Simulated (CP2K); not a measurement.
# PBE0/def2-TZVP run of GeH3Cl (chlorogermane)

Aim: the energy change on altering one bond length of GeH3Cl (chlorogermane) at PBE0/def2-TZVP, from 2 runs. 

The calculation is run with CP2K 2026.2.

2 further runs of the same task are left out: 2 that didn't finish.

**What is known from experiment.**

The values here refer to the free GeH₃Cl molecule, a symmetric top of C₃ᵥ symmetry, and all are compiled values from reference works. The Ge–Cl bond length is 2.150 Å, from infrared and microwave spectroscopy of the gas [3]. The total electric dipole moment in the gas phase is 2.13 ± 0.02 D [2].

Vibrational spectroscopy of the gas gives all six fundamentals, three of species a₁ and three doubly degenerate ones of species e. The Ge–H stretches lie at 2121 cm⁻¹ (ν₁, a₁) and 2129.1 cm⁻¹ (ν₄, e) [1]. The GeH₃ deformations follow at 848 cm⁻¹ (ν₂, a₁) and 874.7 cm⁻¹ (ν₅, e), and the GeH₃ rock at 603.9 cm⁻¹ (ν₆, e) [1]. The lowest fundamental, mainly the Ge–Cl stretch, is at 423 cm⁻¹ (ν₃, a₁) [1]. The two Ge–H stretches are thus only about 8 cm⁻¹ apart, with the degenerate one higher, while the two deformations differ by about 27 cm⁻¹ in the same order.

These are observed fundamentals, and anharmonicity places the two Ge–H stretches some tens of cm⁻¹ below the corresponding harmonic frequencies, with much smaller effects expected for the Ge–Cl stretch. The compiled values suit a general check of a calculation better than a fine test.

Sources

[1] a printed reference work, on vibrational frequencies of small polyatomic molecules
[2] a printed reference work, on gas-phase electric dipole moments of inorganic molecules
[3] a printed reference work, on gas-phase molecular structures, bond lengths and angles

The runs below aren't set against these values.

## (1) The structure to begin with

GeH3Cl: 5 atoms, total charge 0, spin state singlet. SMILES: `[Cl][GeH3]`. The shape is that of a PBE0-D4/def2-TZVP optimisation.

Bond lengths: Cl1–Ge2 2.155 Å, Ge2–H3 1.532 Å, Ge2–H4 1.532 Å, Ge2–H5 1.532 Å. Angles: Cl1–Ge2–H3 107.1°, Cl1–Ge2–H4 107.1°, Cl1–Ge2–H5 107.1°, H3–Ge2–H4 111.7°, H3–Ge2–H5 111.7°, H4–Ge2–H5 111.7°.

## (2) The energy at PBE0/def2-TZVP

molecule.xyz

```xyz
5

Cl    -1.875800    -0.025100     0.641300
Ge     0.161800    -0.013900    -0.060600
H      0.160400     0.656200    -1.438100
H      0.619000    -1.473700    -0.140600
H      0.984500     0.782900     0.956700
```

calc.inp

```
&GLOBAL
  PROJECT calc
  RUN_TYPE ENERGY
  PRINT_LEVEL MEDIUM
&END GLOBAL
&FORCE_EVAL
  METHOD QS
  &DFT
    BASIS_SET_FILE_NAME ./def2_tzvp.basis
    POTENTIAL_FILE_NAME POTENTIAL
    CHARGE 0
    MULTIPLICITY 1
    # Quickstep
    &QS
      METHOD GAPW
      EPS_DEFAULT 1.0E-10
    &END QS
    # plane-wave cutoff in Ry
    &MGRID
      CUTOFF 280
      REL_CUTOFF 50
      NGRIDS 4
    &END MGRID
    # isolated system
    &POISSON
      PERIODIC NONE
      POISSON_SOLVER MULTIPOLE
    &END POISSON
    &SCF
      SCF_GUESS ATOMIC
      EPS_SCF 1.0E-07
      MAX_SCF 80
      ADDED_MOS 3
      &DIAGONALIZATION
        ALGORITHM STANDARD
      &END DIAGONALIZATION
      &MIXING
        METHOD DIRECT_P_MIXING
        ALPHA 0.4
      &END MIXING
    &END SCF
    # exchange and correlation
    &XC
      &XC_FUNCTIONAL
        &HYB_GGA_XC_PBEH
        &END HYB_GGA_XC_PBEH
      &END XC_FUNCTIONAL
      &HF
        FRACTION 0.25
        &SCREENING
          EPS_SCHWARZ 1.0E-10
          SCREEN_ON_INITIAL_P F
        &END SCREENING
        &INTERACTION_POTENTIAL
          POTENTIAL_TYPE COULOMB
        &END INTERACTION_POTENTIAL
        &MEMORY
          MAX_MEMORY 1050
        &END MEMORY
      &END HF
    &END XC
    &PRINT
      &MOMENTS
        PERIODIC F
        REFERENCE COM
        MAX_MOMENT 1
      &END MOMENTS
      &MO ON
        ENERGIES T
        OCCUPATION_NUMBERS T
        NDIGITS 6
        &EACH
          QS_SCF 0
        &END EACH
        ADD_LAST NUMERIC
      &END MO
      &LOWDIN ON
      &END LOWDIN
      &HIRSHFELD OFF
      &END HIRSHFELD
      &MO_MOLDEN ON
        NDIGITS 8
      &END MO_MOLDEN
    &END PRINT
  &END DFT
  &SUBSYS
    # box in angstrom
    &CELL
      ABC [angstrom] 9.9 9.3 9.4
      PERIODIC NONE
    &END CELL
    &TOPOLOGY
      COORD_FILE_NAME molecule.xyz
      COORD_FILE_FORMAT XYZ
      &CENTER_COORDINATES
      &END CENTER_COORDINATES
    &END TOPOLOGY
    &KIND Cl
      BASIS_SET def2-TZVP
      POTENTIAL ALL
      LEBEDEV_GRID 194
      RADIAL_GRID 100
    &END KIND
    &KIND Ge
      BASIS_SET def2-TZVP
      POTENTIAL ALL
      LEBEDEV_GRID 194
      RADIAL_GRID 100
    &END KIND
    &KIND H
      BASIS_SET def2-TZVP
      POTENTIAL ALL
      LEBEDEV_GRID 194
      RADIAL_GRID 100
    &END KIND
  &END SUBSYS
&END FORCE_EVAL
```

On the command line:

```
$ OMP_NUM_THREADS=1 cp2k.psmp calc.inp > calc.out
```

Standard output:

```text
CP2K| version string:                                       CP2K version 2026.2
[...]
 GLOBAL| Method name                                                        CP2K
[...]
 GLOBAL| Run type                                                         ENERGY
[...]
 DFT| Spin restricted Kohn-Sham (RKS) calculation                            RKS
 DFT| Multiplicity                                                             1
[...]
 DFT| Charge                                                                   0
[...]
 FUNCTIONAL| HYB_GGA_XC_PBEH:
[...]
 QS| Method:                                                                GAPW
[...]
 QS| Density cutoff [a.u.]:                                                140.0
[...]
 QS| Relative density cutoff [a.u.]:                                        25.0
[...]
                             - Atoms:                                          5
[...]
                             - Spherical basis functions:                    103
[...]
 Number of electrons:                                                         52
[...]
     1 P_Mix/Diag. 0.40E+00   12.0     0.40149653     -2538.7976845441 -2.54E+03
[...]
    12 DIIS/Diag.  0.17E-06    1.5     0.00000008     -2538.6360300747 -1.09E-11
  *** SCF run converged in    12 steps ***
[...]
  Overlap energy of the core charge distribution:               0.00001677874883
  Self energy of the core charge distribution:               -738.00915711859750
  Core Hamiltonian energy:                                  -1968.35372420855492
  Hartree energy:                                             141.59947405117114
  Exchange-correlation energy:                                -13.22316706908144
  Hartree-Fock Exchange energy:                               -26.50876889341260
[...]
                     Mulliken Population Analysis
 #  Atom  Element  Kind  Atomic population                           Net charge
       1     Cl       1         17.330578                             -0.330578
       2     Ge       2         31.724545                              0.275455
       3     H        3          0.981072                              0.018928
       4     H        3          0.981713                              0.018287
       5     H        3          0.982092                              0.017908
 # Total charge                             52.000000                 -0.000000
[...]
  Dipole moment [Debye]
    X=  0.1883643E+01 Y=  0.5115468E-02 Z= -0.6571023E+00  Total=      1.9949735
 ENERGY| Total FORCE_EVAL ( QS ) energy [hartree]          -2538.636030074692371
[...]
```

Run time: 29 s. Hardware: 1 thread of Arm Neoverse V1, shared host; peak memory 0.64 GiB.

## (3) The distorted shape

calc.inp: that of step 2 with these lines changed.

```diff
@@ -1,3 +1,3 @@
 &GLOBAL
-  PROJECT calc
+  PROJECT_NAME calc
   RUN_TYPE ENERGY
@@ -5,4 +5,5 @@
 &END GLOBAL
+
 &FORCE_EVAL
-  METHOD QS
+  METHOD QUICKSTEP
   &DFT
@@ -10,4 +11,2 @@
     POTENTIAL_FILE_NAME POTENTIAL
-    CHARGE 0
-    MULTIPLICITY 1
     # Quickstep
@@ -17,3 +16,2 @@
     &END QS
-    # plane-wave cutoff in Ry
     &MGRID
@@ -23,3 +21,3 @@
     &END MGRID
-    # isolated system
+    # no periodic images
     &POISSON
@@ -28,2 +26,3 @@
     &END POISSON
+    # self-consistent field
     &SCF
@@ -31,3 +30,3 @@
       EPS_SCF 1.0E-07
-      MAX_SCF 80
+      MAX_SCF 100
       ADDED_MOS 3
@@ -51,7 +50,3 @@
           EPS_SCHWARZ 1.0E-10
-          SCREEN_ON_INITIAL_P F
         &END SCREENING
-        &INTERACTION_POTENTIAL
-          POTENTIAL_TYPE COULOMB
-        &END INTERACTION_POTENTIAL
         &MEMORY
@@ -61,2 +56,3 @@
     &END XC
+    # extra output
     &PRINT
@@ -80,19 +76,18 @@
       &END HIRSHFELD
-      &MO_MOLDEN ON
-        NDIGITS 8
-      &END MO_MOLDEN
     &END PRINT
   &END DFT
+  # structure
   &SUBSYS
-    # box in angstrom
+    # vacuum box
     &CELL
-      ABC [angstrom] 9.9 9.3 9.4
+      ABC 10.8 10.2 10.6
       PERIODIC NONE
     &END CELL
-    &TOPOLOGY
-      COORD_FILE_NAME molecule.xyz
-      COORD_FILE_FORMAT XYZ
-      &CENTER_COORDINATES
-      &END CENTER_COORDINATES
-    &END TOPOLOGY
+    &COORD
+      Cl     3.476234     4.942224     5.571624
+      Ge     5.513834     4.953424     4.869724
+      H      5.512434     5.623523     3.492224
+      H      5.971034     3.493623     4.789724
+      H      7.323767     6.706376     7.107776
+    &END COORD
     &KIND Cl
```

On the command line:

```
$ OMP_NUM_THREADS=1 cp2k.psmp -i calc.inp -o calc.out
```

Standard output (excerpt; [...] marks lines left out):

```text
CP2K| version string:                                       CP2K version 2026.2
[...]
 GLOBAL| Method name                                                        CP2K
[...]
 GLOBAL| Run type                                                         ENERGY
[...]
 DFT| Spin restricted Kohn-Sham (RKS) calculation                            RKS
 DFT| Multiplicity                                                             1
[...]
 DFT| Charge                                                                   0
[...]
 FUNCTIONAL| HYB_GGA_XC_PBEH:
[...]
 QS| Method:                                                                GAPW
[...]
 QS| Density cutoff [a.u.]:                                                140.0
[...]
 QS| Relative density cutoff [a.u.]:                                        25.0
[...]
                             - Atoms:                                          5
[...]
                             - Spherical basis functions:                    103
[...]
 Number of electrons:                                                         52
[...]
     1 P_Mix/Diag. 0.40E+00   12.1     0.39568859     -2538.5842946657 -2.54E+03
[...]
    27 DIIS/Diag.  0.12E-06    1.8     0.00000008     -2538.4726382973  4.55E-12
  *** SCF run converged in    27 steps ***
[...]
  Overlap energy of the core charge distribution:               0.00001127284712
  Self energy of the core charge distribution:               -738.00915711859750
  Core Hamiltonian energy:                                  -1968.56648393967862
  Hartree energy:                                             141.80543027929707
  Exchange-correlation energy:                                -13.10113098278830
  Hartree-Fock Exchange energy:                               -26.45254792136028
[...]
                     Mulliken Population Analysis
 #  Atom  Element  Kind  Atomic population                           Net charge
       1     Cl       1         17.264380                             -0.264380
       2     Ge       2         31.719303                              0.280697
       3     H        3          0.941579                              0.058421
       4     H        3          0.941820                              0.058180
[...]
  Dipole moment [Debye]
    X=  0.1454477E+00 Y= -0.1271305E+01 Z= -0.2131682E+01  Total=      2.4862501
 ENERGY| Total FORCE_EVAL ( QS ) energy [hartree]          -2538.472638297300364
[...]
```

Run time: 61 s. Hardware: 1 thread of Arm Neoverse V1, shared host; peak memory 0.8 GiB.

## (4) What came out

At PBE0/def2-TZVP:

| quantity | value |
| --- | --- |
| first shape: total energy | -2538.63603 Eh |
| first shape: dipole moment | 1.99 D |
| first shape: HOMO energy | -8.77 eV |
| first shape: LUMO energy | -0.25 eV |
| first shape: HOMO–LUMO gap | 8.52 eV |
| distorted shape: total energy | -2538.47264 Eh |
| distorted shape: dipole moment | 2.49 D |
| distorted shape: HOMO energy | -6.72 eV |
| distorted shape: LUMO energy | -4.30 eV |
| distorted shape: HOMO–LUMO gap | 2.41 eV |
| energy change with the Ge2–H5 bond stretched from 1.532 to 3.370 Å | 4.446 eV |

What this shows: One bond (distorted shape) is far stretched, which a spin-restricted single reference describes badly; a broken-symmetry solution may lie lower. With the Ge2–H5 bond stretched from 1.532 to 3.370 Å the energy rises by 4.45 eV (103 kcal/mol). A restricted reference can't describe the breaking bond well at this length.
